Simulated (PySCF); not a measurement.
# One shape, several levels: triplet F2

Aim: a comparison of 6 runs (U-wB97X/cc-pVTZ, UB3LYP/cc-pVTZ, UCAM-B3LYP/cc-pVTZ, UM06-2X/cc-pVTZ, UM06-L/cc-pVTZ, UPBE0/cc-pVTZ) of triplet F2. The job is set up through a Python script.

Program for the calculation: PySCF 2.14.0.

3 further runs of the same task are left out: 3 set aside as unsound or not needed. Runs told in other sessions of the task aren't counted.

**What is known from experiment.**

The values below, for gaseous F₂ in its electronic ground state, are compiled in reference works and serve as a guide rather than as fine tests. The bond dissociation energy is given as 37.8 kcal/mol at 298 K [1], 156 kJ/mol [3] and 1.66 eV [2]. The last exceeds the usual zero-kelvin value of 1.60 eV by about the zero-point energy. A static calculation without spin–orbit coupling gives a well deeper than the zero-kelvin dissociation energy by about 0.09 eV: some 0.06 eV is zero-point energy, and 0.03 eV comes from the spin–orbit lowering of the two separated atoms. The dissociation enthalpy at 298 K lies about 0.04 eV above the zero-kelvin value.

The equilibrium bond length is 1.4119 Å from Raman spectroscopy [4], also listed as 1.41 Å [2]. An old value of 1.435 Å [5] is too long. The rotational constant, 0.89 cm⁻¹ [9], agrees with the shorter distance; the longer one would give about 0.86 cm⁻¹.

For the stretching vibration, the harmonic constant is 916.6 cm⁻¹ [2], and this is the number to set beside a harmonic calculation. An older value of 892 cm⁻¹ [8] lies near the observed fundamental, which anharmonicity places some 20 cm⁻¹ below the harmonic constant.

The first ionisation energy is 15.686 eV [2] or, rounded, 15.7 eV [6]; an old value of 15.83 eV [7] is high against the usual 15.7 eV. The electron affinity is 2.96 eV [10], an older value slightly below the usual 3.0–3.1 eV. It is to be compared with a calculation in which the anion is relaxed to its own, much longer bond length. The polarizability volume is 1.3 Å³ [11], a rounded older value.

Sources

[1] a printed reference work, on bond dissociation energies of gaseous molecules
[2] a printed reference work, on atomic polarizabilities and spectroscopic constants of diatomic molecules
[3] a printed reference work, on preparation and properties of halogen fluorides
[4] a printed reference work, on bond lengths and angles of gas-phase inorganic molecules
[5] a printed reference work, on semiempirical orbital calculations compared with observed diatomic molecules
[6] a printed reference work, on Hartree-Fock wave functions of diatomic molecules
[7] a printed reference work, on ionisation energies of atoms and small molecules
[8] a printed reference work, on real-space finite-difference calculations of diatomic molecules
[9] a printed reference work, on rotational energy levels and spectroscopy of linear molecules
[10] a printed reference work, on molecular dipole moments, polarizabilities and electron affinities
[11] a printed reference work, on intermolecular forces, dipole moments and molecular polarizabilities

The runs below aren't set against these values.

### Step 1. The molecule

F2 has 2 atoms, charge 0, and is taken as a triplet. As SMILES of the parent species, `FF`. Geometry: relaxed at PBE0-D4/def2-TZVP. That shape belongs to the parent species and isn't relaxed for this state.

Bond lengths: F1–F2 1.376 Å.

### Step 2. A single-point energy at U-wB97X/cc-pVTZ (run 1)

The input, input.py:

```python
from pyscf import gto, dft

mol = gto.M(
    atom='''
F     -0.583900     0.212400    -0.295000
F      0.583900    -0.212400     0.295000
''',
    basis='cc-pvtz',
    spin=2,
    verbose=4,
    max_memory=1860,
)

mf = dft.UKS(mol)
mf.xc = 'wb97x'
mf.grids.level = 5
mf.conv_tol = 1e-10
mf.kernel()
if not mf.converged:
    mf = mf.newton().run(mf.mo_coeff, mf.mo_occ)

etot = mf.e_tot
print(f'total energy: {etot:.8f} hartree')
```

On the command line:

```sh
$ OMP_NUM_THREADS=1 python input.py
```

The log of the run:

```text
PySCF version 2.14.0

[INPUT] num. atoms = 2
[INPUT] num. electrons = 18
[INPUT] charge = 0
[INPUT] spin (= nelec alpha-beta = 2S) = 2
[INPUT] symmetry False subgroup None
[INPUT] Mole.unit = angstrom
[INPUT] Symbol           X                Y                Z      unit          X                Y                Z       unit  Magmom
[INPUT]  1 F     -0.583900000000   0.212400000000  -0.295000000000 AA   -1.103411084134   0.401377828858  -0.557469206747 Bohr   0.0
[INPUT]  2 F      0.583900000000  -0.212400000000   0.295000000000 AA    1.103411084134  -0.401377828858   0.557469206747 Bohr   0.0

nuclear repulsion = 31.1594507629376
number of shells = 18
number of NR pGTOs = 84
number of NR cGTOs = 60
basis = cc-pvtz
ecp = {}

[... 32 lines left out ...]
WARN: beta  nocc = 8  HOMO -0.449049044921063 >= LUMO -0.449049040582872
[... 1 line left out ...]
WARN: HOMO -0.18729789684396 >= LUMO -0.449049040582872
[... 34 lines left out ...]
converged SCF energy = -199.407935012688  <S^2> = 2.0074517  2S+1 = 3.0049637
total energy: -199.40793501 hartree
```

Wall time 5.1 s (1 thread of Arm Neoverse V2, shared host); peak memory 0.3 GiB.

### Step 3. A single-point energy at UB3LYP/cc-pVTZ (run 2)

The input, input.py:

```python
from pyscf import gto, dft

mol = gto.M(
    atom='''
F       -0.583900       0.212400      -0.295000
F        0.583900      -0.212400       0.295000
''',
    basis='cc-pvtz',
    charge=0,
    spin=2,
    verbose=3,
    max_memory=1860,
)

mf = dft.UKS(mol, xc='b3lyp')
mf.grids.level = 5
mf.conv_tol = 1e-10
mf.kernel()
if not mf.converged:
    mf = mf.newton().run(mf.mo_coeff, mf.mo_occ)

e_final = mf.e_tot
print('Final energy', e_final)
```

On the command line:

```sh
$ OMP_NUM_THREADS=1 python input.py
```

The log of the run:

```text
WARN: HOMO -0.184742242212861 >= LUMO -0.403190476574658

converged SCF energy = -199.458039723132  <S^2> = 2.0068166  2S+1 = 3.0045409
Final energy -199.4580397231322
```

Run time: 4.5 s. Hardware: 1 thread of Arm Neoverse V2, shared host; peak memory 0.29 GiB.

Runs 3 to 5 aren't shown in full; the table further down has their settings and results.

### Step 4. A single-point energy at UPBE0/cc-pVTZ (run 6)

The input, mol.xyz:

```xyz
2
F2
F     -0.583900     0.212400    -0.295000
F      0.583900    -0.212400     0.295000
```

The input, calc.py:

```python
from pyscf import gto, dft

system = gto.Mole()
system.atom = 'mol.xyz'
system.spin = 2
system.basis = 'cc-pvtz'
system.verbose = 4
system.max_memory = 1860
system.build()

calc0 = dft.UKS(system, xc='pbe0')
calc0.conv_tol = 1e-10
calc0.grids.level = 5
calc0.kernel()
if not calc0.converged:
    calc0 = calc0.newton().run(calc0.mo_coeff, calc0.mo_occ)

energy = calc0.e_tot
print('E(%s) = %.9f' % ('PBE0', energy))
```

On the command line:

```sh
$ OMP_NUM_THREADS=1 python calc.py
```

The log of the run:

```text
PySCF version 2.14.0

[INPUT] num. atoms = 2
[INPUT] num. electrons = 18
[INPUT] charge = 0
[INPUT] spin (= nelec alpha-beta = 2S) = 2
[INPUT] symmetry False subgroup None
[INPUT] Mole.unit = angstrom
[INPUT] Symbol           X                Y                Z      unit          X                Y                Z       unit  Magmom
[INPUT]  1 F     -0.583900000000   0.212400000000  -0.295000000000 AA   -1.103411084134   0.401377828858  -0.557469206747 Bohr   0.0
[INPUT]  2 F      0.583900000000  -0.212400000000   0.295000000000 AA    1.103411084134  -0.401377828858   0.557469206747 Bohr   0.0

nuclear repulsion = 31.1594507629376
number of shells = 18
number of NR pGTOs = 84
number of NR cGTOs = 60
basis = cc-pvtz
ecp = {}

[... 32 lines left out ...]
WARN: beta  nocc = 8  HOMO -0.407249280151025 >= LUMO -0.407249270376958
[... 1 line left out ...]
WARN: HOMO -0.180687394594059 >= LUMO -0.407249270376958
[... 34 lines left out ...]
converged SCF energy = -199.267587500219  <S^2> = 2.0076734  2S+1 = 3.0051112
E(PBE0) = -199.267587500
```

Wall time 4.2 s (1 thread of Arm Neoverse V2, shared host); peak memory 0.29 GiB.

### Step 5. All runs side by side

| run | level | energy (Eh) | dipole moment (D) | HOMO energy (eV) | LUMO energy (eV) | wall time |
| --- | --- | --- | --- | --- | --- | --- |
| 1 | U-wB97X/cc-pVTZ | -199.407935 | 0.00 | -10.29 | -3.93 | 5.1 s |
| 2 | UB3LYP/cc-pVTZ | -199.458040 | 0.00 | -7.43 | -6.85 | 4.5 s |
| 3 | UCAM-B3LYP/cc-pVTZ | -199.411151 | 0.00 | -9.39 | -5.16 | 5.1 s |
| 4 | UM06-2X/cc-pVTZ | -199.374708 | 0.00 | -10.34 | -5.18 | 9.3 s |
| 5 | UM06-L/cc-pVTZ | -199.421877 | 0.00 | -5.92 | – | 9 s |
| 6 | UPBE0/cc-pVTZ | -199.267588 | 0.00 | -7.81 | -6.39 | 4.2 s |

### Step 6. What came out

| quantity | value |
| --- | --- |
| run 6: total energy | -199.26759 Eh |
| run 6: dipole moment | 0.00 D |
| run 6: HOMO energy (highest over α and β) | -7.81 eV |
| run 6: LUMO energy (lowest over α and β) | -6.39 eV |
| run 6: ⟨S²⟩ | 2.008 |

**Reading.** Totals of different functionals can't be ranked against each other. All runs together took 37 s, the longest 9.3 s.
